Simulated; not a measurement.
**ClF (chlorine monofluoride) at r2SCAN/cc-pVTZ**

Aim: the energy change on altering one bond length of ClF (chlorine monofluoride) at r2SCAN/cc-pVTZ, from 2 runs. 

The results are computed with an electronic-structure code.

33 further runs of the same task are left out: 33 set aside as unsound or not needed.

**Experimental background.**

These values for the free ClF molecule come from reference works and suit a general check of a calculation better than a fine test.

The equilibrium Cl–F distance is given as $1.63$ Å [4], and a second compilation has $1.6281$ Å [5]. The two agree on rounding, and the equilibrium distance can be set directly beside a computed energy minimum.

For the bond dissociation energy, the compiled values are $61.0$ kcal/mol at 298 K [1], $60.5$ kcal/mol [2] and $60.3$ kcal/mol [3], a span of $0.7$ kcal/mol. A static bond energy computed without spin-orbit coupling lies above the 0 K dissociation energy by roughly 2 kcal/mol, about half of it zero-point energy and half the spin-orbit lowering of the free atoms, while the 298 K enthalpy is itself roughly 1 kcal/mol above the 0 K value.

The formation enthalpies agree less well. At 298 K one compilation gives $-13.5$ kcal/mol [10] and another $-50.3$ kJ/mol [11], or about $-12$ kcal/mol; an old value for 0 K is $-12.12 \pm 0.6$ kcal/mol [9]. The quantity hardly changes between these temperatures, so all three can be compared. Taken with the well-known enthalpies of the free atoms, the 298 K bond energy implies about $-13$ kcal/mol, which favours the more negative figure; the other two are doubtful.

The dipole moment is $0.88$ D [4] or $0.89$ D [6], which tests the magnitude of a computed dipole to about a hundredth of a debye.

The quadrupole coupling constant $eqQ$ of $^{35}$Cl is $-146.0$ MHz [8], and the same magnitude appears unsigned in another compilation [7]. A computed field gradient at chlorine must first be converted with a nuclear quadrupole moment, whose adopted value affects the comparison.

Sources

[1] a printed reference work, on bond dissociation energies of gaseous molecules
[2] a printed reference work, on bond properties of heteronuclear diatomic molecules
[3] a printed reference work, on bond lengths and energies of heteronuclear diatomics
[4] a printed reference work, on bond lengths and dipole moments of small molecules
[5] a printed reference work, on bond force constants and lengths of diatomic molecules
[6] a printed reference work, on preparation and properties of halogen fluorides
[7] a printed reference work, on nuclear quadrupole coupling in diatomic halides
[8] a printed reference work, on nuclear quadrupole coupling constants in molecules
[9] a printed reference work, on enthalpies of formation of small gas molecules
[10] a printed reference work, on thermodynamic properties of gaseous interhalogen compounds
[11] a printed reference work, on standard thermodynamic properties of inorganic substances

This is context; the session makes no direct comparison.

## Step 1: The structure to begin with

ClF has 2 atoms, charge 0, and is taken as a singlet. As SMILES, `FCl`. The shape is that of a PBE0-D4/def2-TZVP optimisation.

Bond lengths: F1–Cl2 1.620 Å.

## Step 2: A single-point energy at r2SCAN/cc-pVTZ

Contents of run.yaml:

```yaml
crystal:
  periodic: [false, false, false]
  atoms:
    - {symbol: F, position_ang: [-0.000000, -0.000000, 0.031290]}
    - {symbol: Cl, position_ang: [0.000000, 0.000000, 1.650960]}
basis:
  gaussian: {orbitals: cc-pVTZ}
hamiltonian: {xc: {name: r2SCAN}}
accuracy: high
output: {orbitals: {seedname: orbitals}}
```

Launch:

```console
$ dft run run.yaml --threads 1 --pin off --max-ram 3480MiB --events-out events.jsonl --progress --plain --runs-dir runs
```

Log:

```text
Warning: RAYON_NUM_THREADS=1 ignored (pool sized by the plan → 1); use --threads N
Functional definition: r2SCAN
  name "r2SCAN"
  parameter k0 = 0.174
  parameter k1 = 0.065
  parameter a1 = 4.9479
  exchange = r2scan_x(k0 = k0, k1 = k1, a1 = a1)
  correlation = r2scan_c
881 factors; integrals over basis functions are off by at most 4.0e-9 eV
mean field evaluation 1: about -15236.0614 eV, gradient 2.3e1 eV
mean field evaluation 2: about -15233.2598 eV, gradient 4.8e1 eV
mean field evaluation 4: about -15236.7716 eV, gradient 1.2e0 eV
mean field evaluation 8: about -15236.7714 eV, gradient 1.6e-2 eV
mean field evaluation 16: about -15236.7714 eV, gradient 2.7e-7 eV
mean field -15236.77143431 eV, -559.9410223561 hartree, gradient 2.9e-8 eV, S^2 0.000000; 0 other end points of the search recorded, 0 dependent functions left out
reference -15236.77143463 eV, -559.9410223682 hartree; 13, 13 occupied and 51, 51 virtual orbitals, 881 factors
Total energy: -15236.77143463 eV, -559.9410223682 hartree
```

Wall time 3.6 s (1 thread of Arm Neoverse V2, shared host); peak memory 0.13 GiB.

## Step 3: The distorted shape at the same level

Contents of in.yaml:

```yaml
crystal:
  periodic: [false, false, false]
  atoms:
    - {symbol: F, position_ang: [-0.000000, -0.000000, -0.454640]}
    - {symbol: Cl, position_ang: [0.000000, 0.000000, 1.650960]}
basis:
  gaussian: {orbitals: cc-pVTZ}
magnetization: {spin_polarized: false}
hamiltonian: {xc: {name: r2SCAN}}
accuracy: high
output: {orbitals: {seedname: orbitals}}
```

Launch:

```console
$ dft run in.yaml --threads 1 --pin off --max-ram 3480MiB --events-out events.jsonl --progress --plain --runs-dir runs
```

Log, cut to the lines that bear on the results:

```text
Warning: RAYON_NUM_THREADS=1 ignored (pool sized by the plan → 1); use --threads N
[... 7 set-up lines as earlier in the session ...]
840 factors; integrals over basis functions are off by at most 4.0e-9 eV
mean field evaluation 1: about -15232.7010 eV, gradient 3.6e1 eV
mean field evaluation 2: about -15207.0213 eV, gradient 1.1e2 eV
mean field evaluation 4: about -15235.3070 eV, gradient 3.6e0 eV
mean field evaluation 8: about -15235.3403 eV, gradient 1.2e-1 eV
mean field evaluation 16: about -15235.3404 eV, gradient 5.3e-5 eV
mean field -15235.34038156 eV, -559.8884321377 hartree, gradient 2.8e-8 eV, S^2 0.000000; 0 other end points of the search recorded, 0 dependent functions left out
reference -15235.34038189 eV, -559.8884321499 hartree; 13, 13 occupied and 51, 51 virtual orbitals, 840 factors
Total energy: -15235.34038189 eV, -559.8884321499 hartree
```

Wall time 3.6 s (1 thread of Arm Neoverse V2, shared host); peak memory 0.12 GiB.

## Step 4: Results

At r2SCAN/cc-pVTZ:

| quantity | value |
| --- | --- |
| first shape: total energy | -559.94102 Eh |
| first shape: HOMO energy | -8.07 eV |
| first shape: LUMO energy | -3.97 eV |
| first shape: HOMO–LUMO gap | 4.10 eV |
| distorted shape: total energy | -559.88843 Eh |
| distorted shape: HOMO energy | -9.13 eV |
| distorted shape: LUMO energy | -7.83 eV |
| distorted shape: HOMO–LUMO gap | 1.30 eV |
| energy change with the F1–Cl2 bond stretched from 1.620 to 2.106 Å | 1.431 eV |

What this shows: With the F1–Cl2 bond stretched from 1.620 to 2.106 Å the energy rises by 1.43 eV (138 kJ/mol). The first shape isn't relaxed at this level, so the change isn't measured from a minimum.
